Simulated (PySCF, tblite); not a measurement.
# C₅H₆: changes of charge, electronic excitations, EPR parameters, part 3 of 4

tblite 0.8.0 and PySCF 2.14.0. Atoms count from 0. The steps go on from the part before.

## Step 18: EPR parameters (C5H6+ (doublet), [CH]1C=CC[CH+]1): UKS B3LYP, pcH-1 on C H

What the job is given:

```
{"job": {"kind": "epr", "basis": "pcH-1"}, "charge": 1, "multiplicity": 2}
C     -1.085604     0.719263    -0.210247
C      0.249798     1.140967    -0.161752
C      1.134518    -0.022824     0.090425
C      0.171660    -1.147890     0.179790
C     -1.133118    -0.670539    -0.003021
H     -1.947719     1.367540    -0.381701
H      0.595722     2.170583    -0.289538
H      1.739532     0.094193     1.011918
H      1.886941    -0.168015    -0.710540
H      0.446708    -2.190613     0.361920
H     -2.038361    -1.281380     0.013501
```

With the program's defaults for keys left out, this is: UKS B3LYP, pcH-1 on C H, non-relativistic, mean-field spin-orbit, GIAO.

What it wrote:

```text
UKS, coarse grid
  cycle   1  E = -193.80114854  |g| = 1.52e-01
  cycle   2  E = -193.80110577  |g| = 1.60e-01
  cycle   3  E = -193.81257791  |g| = 3.99e-02
  cycle   4  E = -193.81325090  |g| = 2.32e-02
  cycle   5  E = -193.81354480  |g| = 2.87e-03
  cycle   6  E = -193.81356253  |g| = 1.19e-03
  cycle   7  E = -193.81356556  |g| = 2.12e-04
UKS, final grid
  cycle   1  E = -193.81354650  |g| = 1.75e-04
  cycle   2  E = -193.81354649  |g| = 2.68e-04
  cycle   3  E = -193.81354652  |g| = 3.60e-05
  cycle   4  E = -193.81354652  |g| = 2.89e-05
E = -193.81354652 Eh   <S^2> = 0.7631 (exact 0.7500)
g shifts (ppm)      1          2          3
  rmc          -138       -138       -138
  gc              1         37         27
  oz_so          -0          1        774
  total        -138       -100        663
hyperfine (MHz)  atom isotope    a_iso     a_fc   dipolar eigenvalues
    0   13C      -7.92      -7.92     -7.71     -5.89     13.60
    1   13C      39.93      39.93    -40.62    -39.59     80.21
    2   13C     -20.44     -20.44     -1.47      0.44      1.03
    3   13C      39.95      39.95    -40.63    -39.60     80.23
    4   13C      -7.92      -7.92     -7.71     -5.90     13.61
    5    1H      -7.23      -7.23     -6.03     -3.31      9.34
    6    1H     -35.35     -35.35    -18.99     -3.00     21.99
    7    1H      -1.84      -1.84     -5.27      0.18      5.10
    8    1H      -1.82      -1.82     -5.27      0.17      5.09
    9    1H     -35.35     -35.35    -18.99     -3.00     21.99
   10    1H      -7.23      -7.23     -6.03     -3.31      9.34
```

It took 22 s on 1 thread of Arm Neoverse V1, shared host; peak memory 0.77 GiB.

Principal g values 2.00218, 2.00222, 2.00298; g(iso) = 2.00246, against 2.00232 for a free electron.

Mean a(iso) over the nuclei that a row names, and the largest dipolar term of the row (other rows stand at the frozen geometry):

```
 nuclei  isotope  a(iso) (MHz)  a(iso) (G, at g = 2.0023)  largest dipolar term (MHz)
 C1, C3      13C          39.9                       14.3                        80.2
 H6, H9       1H         -35.3                      -12.6                        22.0
     C2      13C         -20.4                       -7.3                        -1.5
 C0, C4      13C          -7.9                       -2.8                        13.6
H5, H10       1H          -7.2                       -2.6                         9.3
 H7, H8       1H          -1.8                       -0.7                        -5.3
```

Mulliken spin populations:

```
atom  value (e)
  C0       0.05
  C1       0.50
  C2      -0.06
  C3       0.50
  C4       0.05
  H5       0.00
  H6      -0.02
  H7       0.00
  H8       0.00
  H9      -0.02
 H10       0.00
```

In first order the couplings over 0.8 MHz of 1H give 27 distinct lines over 31.7 G, if the averaged nuclei exchange fast.

## Step 19: Spectra of the species

What the job is given:

```
{"job": {"kind": "rx", "dirs": [1], "geom": {"xc": "PBE0", "basis": "def2-SVP", "d3": "d3bj", "grid": 1}, "hess": 1, "level": {"xc": "wB97X", "basis": "ma-def2-TZVP", "d3": "d3bj", "solvents": ["acetonitrile"]}, "spectra": true}, "charge": 0, "multiplicity": 1}
C     -1.051439     0.747793    -0.206937
C      0.234175     1.158636    -0.159357
C      1.113691    -0.024097     0.093842
C      0.152402    -1.166228     0.183899
C     -1.102406    -0.699209     0.006679
H     -1.923815     1.381582    -0.376879
H      0.598268     2.179423    -0.282215
H      1.706398     0.092004     1.020998
H      1.855006    -0.169575    -0.714609
H      0.444057    -2.201529     0.364938
H     -2.018079    -1.293350     0.018113
```

What it wrote:

```text
uv C1=CCC=C1 +0: TDDFT PBE0/def2-SVPD, vertical, gas phase, core orbitals frozen in the response
epr [CH]1C=CC[CH+]1 +1: UKS B3LYP, pcH-1 on C H, non-relativistic, mean-field spin-orbit, GIAO
```

Run time: 33 s. Hardware: 1 thread of Arm Neoverse V1, shared host; peak memory 0.77 GiB.

This step only lists the spectra that were run on the species above.

## Step 20: Single point (C₅H₆): HF/6-31G*

Geometry: PBE0-D3(BJ)/def2-SVP.

Settings changed since step 19:

```diff
@@ -1,2 +1,2 @@
-{"job": {"kind": "rx", "dirs": [1], "geom": {"xc": "PBE0", "basis": "def2-SVP", "d3": "d3bj", "grid": 1}, "hess": 1, "level": {"xc": "wB97X", "basis": "ma-def2-TZVP", "d3": "d3bj", "solvents": ["acetonitrile"]}, "spectra": true}, "charge": 0, "multiplicity": 1}
+{"job": {"kind": "sp", "xc": "HF", "basis": "6-31G*", "grid": 2}, "charge": 0, "multiplicity": 1}
 C     -1.051439     0.747793    -0.206937
```

What it wrote:

```text
final grid: 88272 points
cycle   1  E = -192.7342458943  dE =  1.314e+00  |g| = 3.612e-01  |ddm| = 2.988e+00
cycle   2  E = -192.7840177405  dE = -4.977e-02  |g| = 9.917e-02  |ddm| = 5.563e-01
cycle   3  E = -192.7880457795  dE = -4.028e-03  |g| = 3.338e-02  |ddm| = 2.177e-01
cycle   4  E = -192.7883967729  dE = -3.510e-04  |g| = 7.997e-03  |ddm| = 4.220e-02
cycle   5  E = -192.7884276288  dE = -3.086e-05  |g| = 2.943e-03  |ddm| = 1.424e-02
cycle   6  E = -192.7884334406  dE = -5.812e-06  |g| = 9.286e-04  |ddm| = 5.280e-03
cycle   7  E = -192.7884342234  dE = -7.828e-07  |g| = 2.038e-04  |ddm| = 2.395e-03
cycle   8  E = -192.7884342734  dE = -5.002e-08  |g| = 3.862e-05  |ddm| = 6.926e-04
cycle   9  E = -192.7884342742  dE = -8.233e-10  |g| = 1.267e-05  |ddm| = 7.095e-05
converged SCF energy = -192.7884342742
```

Wall time 0.54 s (1 thread of Arm Neoverse V1, shared host); peak memory 0.77 GiB.

## Step 21: Single point (C₅H₆+ (doublet)): HF/6-31G*

Geometry: PBE0-D3(BJ)/def2-SVP, that of another charge or spin state.

Settings changed since step 20:

```diff
@@ -1,2 +1,2 @@
-{"job": {"kind": "sp", "xc": "HF", "basis": "6-31G*", "grid": 2}, "charge": 0, "multiplicity": 1}
+{"job": {"kind": "sp", "xc": "HF", "basis": "6-31G*", "grid": 2}, "charge": 1, "multiplicity": 2}
 C     -1.051439     0.747793    -0.206937
```

What it wrote:

```text
final grid: 88272 points
cycle   1  E = -192.5231652402  dE = -3.483e-02  |g| = 9.957e-02  |ddm| = 4.391e-01
cycle   2  E = -192.5292850802  dE = -6.120e-03  |g| = 4.310e-02  |ddm| = 1.274e-01
cycle   3  E = -192.5308994240  dE = -1.614e-03  |g| = 1.863e-02  |ddm| = 4.478e-02
cycle   4  E = -192.5323238473  dE = -1.424e-03  |g| = 1.044e-02  |ddm| = 6.071e-02
cycle   5  E = -192.5328411451  dE = -5.173e-04  |g| = 4.393e-03  |ddm| = 4.661e-02
cycle   6  E = -192.5329160756  dE = -7.493e-05  |g| = 1.860e-03  |ddm| = 2.042e-02
cycle   7  E = -192.5329237988  dE = -7.723e-06  |g| = 5.586e-04  |ddm| = 7.102e-03
cycle   8  E = -192.5329243408  dE = -5.420e-07  |g| = 2.727e-04  |ddm| = 1.317e-03
cycle   9  E = -192.5329244683  dE = -1.274e-07  |g| = 1.404e-04  |ddm| = 7.117e-04
cycle  10  E = -192.5329244986  dE = -3.036e-08  |g| = 4.005e-05  |ddm| = 3.634e-04
cycle  11  E = -192.5329245017  dE = -3.085e-09  |g| = 1.138e-05  |ddm| = 1.264e-04
converged SCF energy = -192.5329245017
```

Run time: 0.72 s. Hardware: 1 thread of Arm Neoverse V1, shared host; peak memory 0.77 GiB.

## Step 22: Single point (C₅H₆): HF/6-31G*

Geometry: PBE0-D3(BJ)/def2-SVP, that of another charge or spin state.

What the job is given:

```
{"job": {"kind": "sp", "xc": "HF", "basis": "6-31G*", "grid": 2}, "charge": 0, "multiplicity": 1}
C     -1.085604     0.719263    -0.210247
C      0.249798     1.140967    -0.161752
C      1.134518    -0.022824     0.090425
C      0.171660    -1.147890     0.179790
C     -1.133118    -0.670539    -0.003021
H     -1.947719     1.367540    -0.381701
H      0.595722     2.170583    -0.289538
H      1.739532     0.094193     1.011918
H      1.886941    -0.168015    -0.710540
H      0.446708    -2.190613     0.361920
H     -2.038361    -1.281380     0.013501
```

What it wrote:

```text
final grid: 88272 points
cycle   1  E = -192.7205798613  dE =  1.264e+00  |g| = 3.608e-01  |ddm| = 2.984e+00
cycle   2  E = -192.7707711950  dE = -5.019e-02  |g| = 1.020e-01  |ddm| = 5.533e-01
cycle   3  E = -192.7749211791  dE = -4.150e-03  |g| = 3.936e-02  |ddm| = 2.175e-01
cycle   4  E = -192.7754093147  dE = -4.881e-04  |g| = 9.697e-03  |ddm| = 4.771e-02
cycle   5  E = -192.7754551871  dE = -4.587e-05  |g| = 3.603e-03  |ddm| = 1.634e-02
cycle   6  E = -192.7754655169  dE = -1.033e-05  |g| = 1.160e-03  |ddm| = 7.146e-03
cycle   7  E = -192.7754670003  dE = -1.483e-06  |g| = 2.575e-04  |ddm| = 3.410e-03
cycle   8  E = -192.7754670874  dE = -8.705e-08  |g| = 4.834e-05  |ddm| = 9.250e-04
cycle   9  E = -192.7754670889  dE = -1.503e-09  |g| = 1.693e-05  |ddm| = 9.699e-05
converged SCF energy = -192.7754670889
```

Run time: 0.53 s. Hardware: 1 thread of Arm Neoverse V1, shared host; peak memory 0.77 GiB.

## Step 23: Single point (C₅H₆+ (doublet), [CH]1C=CC[CH+]1): HF/6-31G*

Geometry: PBE0-D3(BJ)/def2-SVP.

Settings changed since step 22:

```diff
@@ -1,2 +1,2 @@
-{"job": {"kind": "sp", "xc": "HF", "basis": "6-31G*", "grid": 2}, "charge": 0, "multiplicity": 1}
+{"job": {"kind": "sp", "xc": "HF", "basis": "6-31G*", "grid": 2}, "charge": 1, "multiplicity": 2}
 C     -1.085604     0.719263    -0.210247
```

What it wrote:

```text
final grid: 88272 points
cycle   1  E = -192.5282267751  dE = -3.483e-02  |g| = 1.006e-01  |ddm| = 4.314e-01
cycle   2  E = -192.5347784935  dE = -6.552e-03  |g| = 4.465e-02  |ddm| = 1.279e-01
cycle   3  E = -192.5366201658  dE = -1.842e-03  |g| = 2.048e-02  |ddm| = 4.660e-02
cycle   4  E = -192.5383885191  dE = -1.768e-03  |g| = 1.107e-02  |ddm| = 6.764e-02
cycle   5  E = -192.5390066947  dE = -6.182e-04  |g| = 5.290e-03  |ddm| = 5.240e-02
cycle   6  E = -192.5390842283  dE = -7.753e-05  |g| = 2.048e-03  |ddm| = 1.943e-02
cycle   7  E = -192.5390973582  dE = -1.313e-05  |g| = 8.150e-04  |ddm| = 8.585e-03
cycle   8  E = -192.5390984776  dE = -1.119e-06  |g| = 3.344e-04  |ddm| = 2.479e-03
cycle   9  E = -192.5390986399  dE = -1.624e-07  |g| = 1.559e-04  |ddm| = 6.537e-04
cycle  10  E = -192.5390986933  dE = -5.340e-08  |g| = 4.888e-05  |ddm| = 5.031e-04
cycle  11  E = -192.5390986978  dE = -4.453e-09  |g| = 1.285e-05  |ddm| = 1.502e-04
converged SCF energy = -192.5390986978
```

It took 0.73 s on 1 thread of Arm Neoverse V1, shared host.

## Step 24: Changes of charge: HF/6-31G*

This step combines the energies above: geometries from PBE0-D3(BJ)/def2-SVP, zero-point and thermal terms from PBE0-D3(BJ)/def2-SVP.

What the job is given:

```
{"job": {"kind": "rx", "dirs": [1], "geom": {"xc": "PBE0", "basis": "def2-SVP", "d3": "d3bj", "grid": 1}, "hess": 1, "level": {"xc": "HF", "basis": "6-31G*"}}, "charge": 0, "multiplicity": 1}
C     -1.051439     0.747793    -0.206937
C      0.234175     1.158636    -0.159357
C      1.113691    -0.024097     0.093842
C      0.152402    -1.166228     0.183899
C     -1.102406    -0.699209     0.006679
H     -1.923815     1.381582    -0.376879
H      0.598268     2.179423    -0.282215
H      1.706398     0.092004     1.020998
H      1.855006    -0.169575    -0.714609
H      0.444057    -2.201529     0.364938
H     -2.018079    -1.293350     0.018113
```

Output (the driver's rows laid out field by field):

```text
ionisation and electron attachment, HF/6-31G* // PBE0-D3(BJ)/def2-SVP

row 1
  change                  oxidation
  charge                  1
  multiplicity            2
  vertical_ev             6.9528
  vertical_s2             0.845
  formula                 C5H6
  smiles                  [CH]1C=CC[CH+]1
  kept                    yes
  pieces                  1
  point_group             C2v
  adiabatic_electronic_ev 6.7848
  adiabatic_ev            6.7723
  free_energy_ev          6.7504
  s2                      0.866
  bonds_moved             0 4 1.464 1.406; 3 4 1.351 1.401; 0 1 1.351 1.401; 2 3 1.496 1.484
  spin_on                 3 C 0.612; 1 C 0.612
  charge_moved            1 C 0.197; 3 C 0.197; 4 C 0.109; 0 C 0.109
  vertical_back_ev        6.4319
  relaxation_parent_ev    0.3529
  relaxation_ion_ev       0.168
  reorganisation_ev       0.5209
```

It took 2.7 s on 1 thread of Arm Neoverse V1, shared host.

Energy taken up on oxidation, or given off on reduction (eV; adiabatic with zero-point energy):

```
                    change          product  vertical  adiabatic  free energy  reorganisation  ⟨S²⟩
oxidation (multiplicity 2)  [CH]1C=CC[CH+]1      6.95       6.77         6.75            0.52  0.87
```

On oxidation to multiplicity 2 charge changes most on C1 (+0.20 e), C3 (+0.20 e), C4 (+0.11 e); the spin sits on C3 (0.61), C1 (0.61); the bond C0–C4 goes from 1.464 to 1.406 Å.

## Step 25: Single point (C₅H₆): wB97X-D3(BJ)/pcseg-1

Geometry: PBE0-D3(BJ)/def2-SVP.

Settings changed since step 24:

```diff
@@ -1,2 +1,2 @@
-{"job": {"kind": "rx", "dirs": [1], "geom": {"xc": "PBE0", "basis": "def2-SVP", "d3": "d3bj", "grid": 1}, "hess": 1, "level": {"xc": "HF", "basis": "6-31G*"}}, "charge": 0, "multiplicity": 1}
+{"job": {"kind": "sp", "xc": "wB97X", "basis": "pcseg-1", "d3": "d3bj", "grid": 2}, "charge": 0, "multiplicity": 1}
 C     -1.051439     0.747793    -0.206937
```

What it wrote:

```text
coarse grid: 9152 points
cycle   1  E = -194.1210858836  dE =  9.813e-01  |g| = 2.077e-01  |ddm| = 3.279e+00
cycle   2  E = -194.1355528731  dE = -1.447e-02  |g| = 8.927e-02  |ddm| = 3.996e-01
cycle   3  E = -194.1375099308  dE = -1.957e-03  |g| = 3.616e-02  |ddm| = 1.323e-01
cycle   4  E = -194.1379030972  dE = -3.932e-04  |g| = 9.067e-03  |ddm| = 5.221e-02
cycle   5  E = -194.1379260064  dE = -2.291e-05  |g| = 3.178e-03  |ddm| = 1.236e-02
cycle   6  E = -194.1379306624  dE = -4.656e-06  |g| = 6.367e-04  |ddm| = 5.221e-03
final grid: 88272 points
cycle   7  E = -194.1618243287  dE = -1.379e-05  |g| = 1.897e-03  |ddm| = 2.152e-02
cycle   8  E = -194.1618250185  dE = -6.898e-07  |g| = 1.376e-03  |ddm| = 3.938e-03
cycle   9  E = -194.1618254868  dE = -4.683e-07  |g| = 1.527e-04  |ddm| = 1.167e-03
cycle  10  E = -194.1618254966  dE = -9.859e-09  |g| = 1.159e-04  |ddm| = 3.632e-04
cycle  11  E = -194.1618255007  dE = -4.038e-09  |g| = 2.067e-05  |ddm| = 1.302e-04
converged SCF energy = -194.1618255007
```

Wall time 2.9 s (1 thread of Arm Neoverse V1, shared host); peak memory 0.59 GiB.

## Step 26: Single point (C5H6+ (doublet)): wB97X-D3(BJ)/pcseg-1

Geometry: PBE0-D3(BJ)/def2-SVP, that of another charge or spin state.

Settings changed since step 25:

```diff
@@ -1,2 +1,2 @@
-{"job": {"kind": "sp", "xc": "wB97X", "basis": "pcseg-1", "d3": "d3bj", "grid": 2}, "charge": 0, "multiplicity": 1}
+{"job": {"kind": "sp", "xc": "wB97X", "basis": "pcseg-1", "d3": "d3bj", "grid": 2}, "charge": 1, "multiplicity": 2}
 C     -1.051439     0.747793    -0.206937
```

What it wrote:

```text
final grid: 88272 points
cycle   1  E = -193.8321250691  dE = -2.502e-02  |g| = 1.542e-01  |ddm| = 4.514e-01
cycle   2  E = -193.8397757338  dE = -7.651e-03  |g| = 9.818e-02  |ddm| = 2.160e-01
cycle   3  E = -193.8447642740  dE = -4.989e-03  |g| = 7.189e-03  |ddm| = 8.456e-02
cycle   4  E = -193.8449151544  dE = -1.509e-04  |g| = 4.035e-03  |ddm| = 1.902e-02
cycle   5  E = -193.8449626662  dE = -4.751e-05  |g| = 2.345e-03  |ddm| = 1.164e-02
cycle   6  E = -193.8449750835  dE = -1.242e-05  |g| = 5.653e-04  |ddm| = 6.883e-03
cycle   7  E = -193.8449761859  dE = -1.102e-06  |g| = 1.667e-04  |ddm| = 2.585e-03
cycle   8  E = -193.8449762348  dE = -4.898e-08  |g| = 7.732e-05  |ddm| = 4.828e-04
cycle   9  E = -193.8449762419  dE = -7.052e-09  |g| = 1.653e-05  |ddm| = 1.686e-04
converged SCF energy = -193.8449762419
```

Wall time 5.8 s (1 thread of Arm Neoverse V1, shared host); peak memory 0.59 GiB.

## Step 27: Single point (C₅H₆): wB97X-D3(BJ)/pcseg-1

Geometry: PBE0-D3(BJ)/def2-SVP, that of another charge or spin state.

What the job is given:

```
{"job": {"kind": "sp", "xc": "wB97X", "basis": "pcseg-1", "d3": "d3bj", "grid": 2}, "charge": 0, "multiplicity": 1}
C     -1.085604     0.719263    -0.210247
C      0.249798     1.140967    -0.161752
C      1.134518    -0.022824     0.090425
C      0.171660    -1.147890     0.179790
C     -1.133118    -0.670539    -0.003021
H     -1.947719     1.367540    -0.381701
H      0.595722     2.170583    -0.289538
H      1.739532     0.094193     1.011918
H      1.886941    -0.168015    -0.710540
H      0.446708    -2.190613     0.361920
H     -2.038361    -1.281380     0.013501
```

What it wrote:

```text
coarse grid: 9152 points
cycle   1  E = -194.1129802626  dE =  9.368e-01  |g| = 2.020e-01  |ddm| = 3.274e+00
cycle   2  E = -194.1273528565  dE = -1.437e-02  |g| = 8.857e-02  |ddm| = 4.005e-01
cycle   3  E = -194.1292098649  dE = -1.857e-03  |g| = 4.111e-02  |ddm| = 1.394e-01
cycle   4  E = -194.1296944654  dE = -4.846e-04  |g| = 1.235e-02  |ddm| = 5.482e-02
cycle   5  E = -194.1297366024  dE = -4.214e-05  |g| = 2.980e-03  |ddm| = 1.445e-02
cycle   6  E = -194.1297423090  dE = -5.707e-06  |g| = 6.983e-04  |ddm| = 6.352e-03
final grid: 88272 points
cycle   7  E = -194.1532125395  dE = -1.441e-05  |g| = 1.928e-03  |ddm| = 2.130e-02
cycle   8  E = -194.1532132925  dE = -7.531e-07  |g| = 1.385e-03  |ddm| = 3.982e-03
cycle   9  E = -194.1532137758  dE = -4.832e-07  |g| = 1.709e-04  |ddm| = 1.190e-03
cycle  10  E = -194.1532137920  dE = -1.621e-08  |g| = 1.295e-04  |ddm| = 4.129e-04
cycle  11  E = -194.1532137977  dE = -5.712e-09  |g| = 2.927e-05  |ddm| = 1.599e-04
converged SCF energy = -194.1532137977
```

Run time: 2.9 s. Hardware: 1 thread of Arm Neoverse V1, shared host; peak memory 0.59 GiB.

## Step 28: Single point (C₅H₆+ (doublet), [CH]1C=CC[CH+]1): wB97X-D3(BJ)/pcseg-1

Geometry: PBE0-D3(BJ)/def2-SVP.

Settings changed since step 27:

```diff
@@ -1,2 +1,2 @@
-{"job": {"kind": "sp", "xc": "wB97X", "basis": "pcseg-1", "d3": "d3bj", "grid": 2}, "charge": 0, "multiplicity": 1}
+{"job": {"kind": "sp", "xc": "wB97X", "basis": "pcseg-1", "d3": "d3bj", "grid": 2}, "charge": 1, "multiplicity": 2}
 C     -1.085604     0.719263    -0.210247
```

What it wrote:

```text
final grid: 88272 points
cycle   1  E = -193.8378223578  dE = -2.460e-02  |g| = 1.563e-01  |ddm| = 4.455e-01
cycle   2  E = -193.8455126047  dE = -7.690e-03  |g| = 1.016e-01  |ddm| = 2.181e-01
cycle   3  E = -193.8508609860  dE = -5.348e-03  |g| = 8.760e-03  |ddm| = 8.705e-02
cycle   4  E = -193.8510248193  dE = -1.638e-04  |g| = 5.866e-03  |ddm| = 1.772e-02
cycle   5  E = -193.8511137905  dE = -8.897e-05  |g| = 2.499e-03  |ddm| = 1.578e-02
cycle   6  E = -193.8511344593  dE = -2.067e-05  |g| = 6.407e-04  |ddm| = 9.565e-03
cycle   7  E = -193.8511358344  dE = -1.375e-06  |g| = 1.742e-04  |ddm| = 2.847e-03
cycle   8  E = -193.8511359199  dE = -8.552e-08  |g| = 5.493e-05  |ddm| = 6.901e-04
cycle   9  E = -193.8511359244  dE = -4.514e-09  |g| = 2.270e-05  |ddm| = 1.210e-04
converged SCF energy = -193.8511359244
```

It took 5.9 s on 1 thread of Arm Neoverse V1, shared host; peak memory 0.59 GiB.

(Continued in part 4 of 4.)
